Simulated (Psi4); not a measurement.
**SiF2 (SMILES F[Si]F) at MS0/heavy-aug-cc-pVTZ (density fitting)**

What is the vertical ionisation energy of SiF2 at MS0/heavy-aug-cc-pVTZ (density fitting)? 

The results are computed with Psi4 1.11.

6 further runs of the same task are left out: 6 set aside as unsound or not needed.

**What is known from experiment.**

The species is the free difluorosilylene molecule, with a singlet ground state, X ¹A₁. All values are taken from reference works.

Geometry offers the most direct comparison. Microwave spectroscopy gives an equilibrium Si–F distance of 1.590 Å and an equilibrium F–Si–F angle of 100.8° [5], which correspond to the minimum of a calculated potential surface. The effective r₀ angle is 101.0° [4]. The rotational constants A₀ = 1.021, B₀ = 0.294 and C₀ = 0.228 cm⁻¹ [4] belong to the ground vibrational level, so constants computed from a static geometry differ from them by vibrational averaging.

For the gas, the symmetric stretch is given as 853 cm⁻¹ and the bend as 344 cm⁻¹ [3]. A second compilation puts the bend at 345 cm⁻¹, listed with matrix data but possibly from gas-phase work, and the symmetric and antisymmetric stretches of the matrix-isolated molecule at 851.5 and 864.6 cm⁻¹ [2]. These are observed fundamentals. Harmonic frequencies should lie above them, by roughly 10 cm⁻¹ for the stretches and less for the bend. The matrix values also contain a shift due to the host, which a calculation on the free molecule leaves out.

The electric dipole moment of the singlet is 1.23 ± 0.02 D [1].

Two excited states have r₀ structures from electronic spectroscopy. The triplet ³B₁ has a bond length of 1.586 Å and an angle of 113.1°, and the singlet ¹B₁ has 1.601 Å and 115.9° [3]. The origin T₀₀ of the triplet lies 26319.478 cm⁻¹ above the ground state [3]. It connects the lowest vibrational levels of the two states, so its counterpart is the adiabatic energy difference corrected for the change in zero-point energy, not the vertical excitation energy. The singlet A ¹B₁ is excited from the ground state at 225 nm in laser-induced fluorescence on fluorine-containing plasmas [6]. That wavelength marks a vibronic transition and is likewise no measure of the vertical energy.

The enthalpy of formation is much less settled. The values for the gas are −638 ± 6 kJ/mol at 298 K [9], −619 ± 17 kJ/mol from tensimetric work [7], −587.85 kJ/mol [8] and −582 kJ/mol from transpiration measurements [7]. The first two agree within their uncertainties. The last two are older values and carry less weight. With 56 kJ/mol between the extremes, the set can expose a gross error in a computed enthalpy but cannot rank good methods.

The first ionisation energy of 11.29 ± 0.1 eV, from retarding-potential-difference electron impact [10], is an old threshold. Later values are lower, near 10.8 eV, and it is a poor target for calculation.

Sources

[1] a printed reference work, on gas-phase electric dipole moments of inorganic molecules
[2] a printed reference work, on vibrational frequencies of triatomic metal halides
[3] a printed reference work, on spectroscopy of triatomic heavy carbene analogs
[4] a printed reference work, on rotational constants and geometry of small molecules
[5] a printed reference work, on gas-phase molecular structures of inorganic molecules
[6] a printed reference work, on laser-induced fluorescence detection of plasma species
[7] a printed reference work, on structures and heats of formation of silylenes
[8] a printed reference work, on thermochemical and exergy tables of inorganic chemicals
[9] a printed reference work, on enthalpies of formation of free radicals
[10] a printed reference work, on ionization and appearance potentials of silicon compounds

This is context; the session makes no direct comparison.

## (1) The system as given

SiF2: 3 atoms, total charge 0, spin state singlet. As SMILES, `F[Si]F`. Geometry: relaxed at GFN2-xTB.

Bond lengths: Si1–F2 1.617 Å, Si1–F3 1.616 Å. Angles: F2–Si1–F3 92.6°.

## (2) The energy at MS0/heavy-aug-cc-pVTZ (density fitting)

job.inp

```
memory 1600 mb

molecule system {
  0 1
  Si     0.004220    -0.007680    -0.744810
  F      1.165930    -0.017340     0.380560
  F     -1.170150     0.025020     0.364240
  symmetry c1
}

set {
  basis heavy-aug-cc-pVTZ
}

e = energy("ms0")
```

Launch:

```console
$ psi4 job.inp job.out -n 1
```

job.out:

```text
[...]
  Running in c1 symmetry.
[...]
  Nuclear repulsion =  100.838229127014060
[...]
  Multiplicity = 1
[...]
  Nalpha       = 16
  Nbeta        = 16
[...]
    Number of basis functions: 142
[...]
   @DF-RKS iter   1:  -489.28359187579662   -4.02248e-01   4.56536e-03 DIIS/ADIIS
[...]
   @DF-RKS iter   8:  -489.40878528608198   -8.13295e-08   4.27376e-07 DIIS
[...]
    Orbital Energies [Eh]
    ---------------------
    Doubly Occupied:
       1A    -65.862721     2A    -24.477553     3A    -24.477116
       4A     -5.293531     5A     -3.606637     6A     -3.603331
       7A     -3.598295     8A     -1.185728     9A     -1.160007
      10A     -0.524331    11A     -0.451522    12A     -0.426616
      13A     -0.424003    14A     -0.390683    15A     -0.367625
      16A     -0.283605
[...]
  @DF-RKS Final Energy:  -489.40878528608198
   => Energetics <=
    Nuclear Repulsion Energy =            100.8382291270140598
    One-Electron Energy =                -880.9400175008400993
    Two-Electron Energy =                 332.6293633416433977
    DFT Exchange-Correlation Energy =     -41.9363602538993803
    Empirical Dispersion Energy =           0.0000000000000000
    VV10 Nonlocal Energy =                  0.0000000000000000
    Total Energy =                       -489.4087852860819794
[...]
 Multipole Moments:
 ------------------------------------------------------------------------------------
     Multipole            Electronic (a.u.)      Nuclear  (a.u.)        Total (a.u.)
 ------------------------------------------------------------------------------------
 L = 1.  Multiply by 2.5417464519 to convert [e a0] to [Debye]
 Dipole X            :          0.0048144           -0.0053135           -0.0004992
 Dipole Y            :          0.3565544           -0.9079333           -0.5513789
 Dipole Z            :          0.0000000            0.0000000            0.0000000
 Magnitude           :                                                    0.5513791
[...]
```

It took 6.3 s on 1 thread of Intel Xeon 6975P-C (Granite Rapids), shared host; peak memory 0.95 GiB.

## (3) The doublet cation

input.in

```
memory 1.6 GB

molecule {
  1 2
  Si     0.004220    -0.007680    -0.744810
  F      1.165930    -0.017340     0.380560
  F     -1.170150     0.025020     0.364240
  symmetry c1
}

set globals {
  basis heavy-aug-cc-pVTZ
  reference uks
}

e_tot = energy("ms0")
```

Launch:

```console
$ psi4 input.in input.out -n 1
```

input.out:

```text
[...]
  Running in c1 symmetry.
[...]
  Nuclear repulsion =  100.838229127014060
[...]
  Multiplicity = 2
[...]
  Nalpha       = 16
  Nbeta        = 15
[...]
    Number of basis functions: 142
[...]
   @DF-UKS iter   1:  -488.87501505842891    6.32903e-03   4.18751e-03 ADIIS/DIIS
[...]
   @DF-UKS iter  10:  -488.99856686535162   -3.54586e-08   2.91250e-07 DIIS
[...]
   @S^2 Observed:                7.540461033E-01
[...]
    Orbital Energies [Eh]
    ---------------------
    Alpha Occupied:
       1A    -66.241700     2A    -24.771818     3A    -24.771523
       4A     -5.663732     5A     -3.978531     6A     -3.972497
       7A     -3.972002     8A     -1.469851     9A     -1.443494
      10A     -0.818724    11A     -0.738583    12A     -0.707287
      13A     -0.696739    14A     -0.661884    15A     -0.640417
      16A     -0.624282
    Alpha Virtual:
      17A     -0.418121    18A     -0.322670    19A     -0.250437
      20A     -0.148466    21A     -0.103939    22A     -0.093179
      23A     -0.092612    24A     -0.092360    25A     -0.090343
[...]
  @DF-UKS Final Energy:  -488.99856686535162
   => Energetics <=
    Nuclear Repulsion Energy =            100.8382291270140598
    One-Electron Energy =                -870.9925308608474097
    Two-Electron Energy =                 322.7668382384097185
    DFT Exchange-Correlation Energy =     -41.6111033699280171
    Empirical Dispersion Energy =           0.0000000000000000
    VV10 Nonlocal Energy =                  0.0000000000000000
    Total Energy =                       -488.9985668653516200
[...]
 Multipole Moments:
 ------------------------------------------------------------------------------------
     Multipole            Electronic (a.u.)      Nuclear  (a.u.)        Total (a.u.)
 ------------------------------------------------------------------------------------
 L = 1.  Multiply by 2.5417464519 to convert [e a0] to [Debye]
 Dipole X            :         -0.0044950           -0.0053135           -0.0098086
 Dipole Y            :         -0.9586068           -0.9079333           -1.8665400
 Dipole Z            :          0.0000000            0.0000000            0.0000000
 Magnitude           :                                                    1.8665658
[...]
```

It took 9.9 s on 1 thread of Intel Xeon 6975P-C (Granite Rapids), shared host; peak memory 0.95 GiB.

## (4) Outcome

Level: MS0/heavy-aug-cc-pVTZ (density fitting).

| quantity | value |
| --- | --- |
| singlet SiF2: total energy | -489.40879 Eh |
| singlet SiF2: dipole moment | 1.40 D |
| singlet SiF2: HOMO energy | -7.72 eV |
| singlet SiF2: LUMO energy | -3.13 eV |
| singlet SiF2: HOMO–LUMO gap | 4.59 eV |
| doublet cation: total energy | -488.99857 Eh |
| doublet cation: HOMO energy (highest over α and β) | -16.99 eV |
| doublet cation: LUMO energy (lowest over α and β) | -14.37 eV |
| doublet cation: ⟨S²⟩ | 0.754 |
| vertical ionisation energy (to the doublet cation) | 11.163 eV |

In words: Removing an electron at fixed nuclei costs 11.16 eV (1077 kJ/mol). The negative HOMO energy of the first species, 7.72 eV, lies 3.45 eV below that difference.
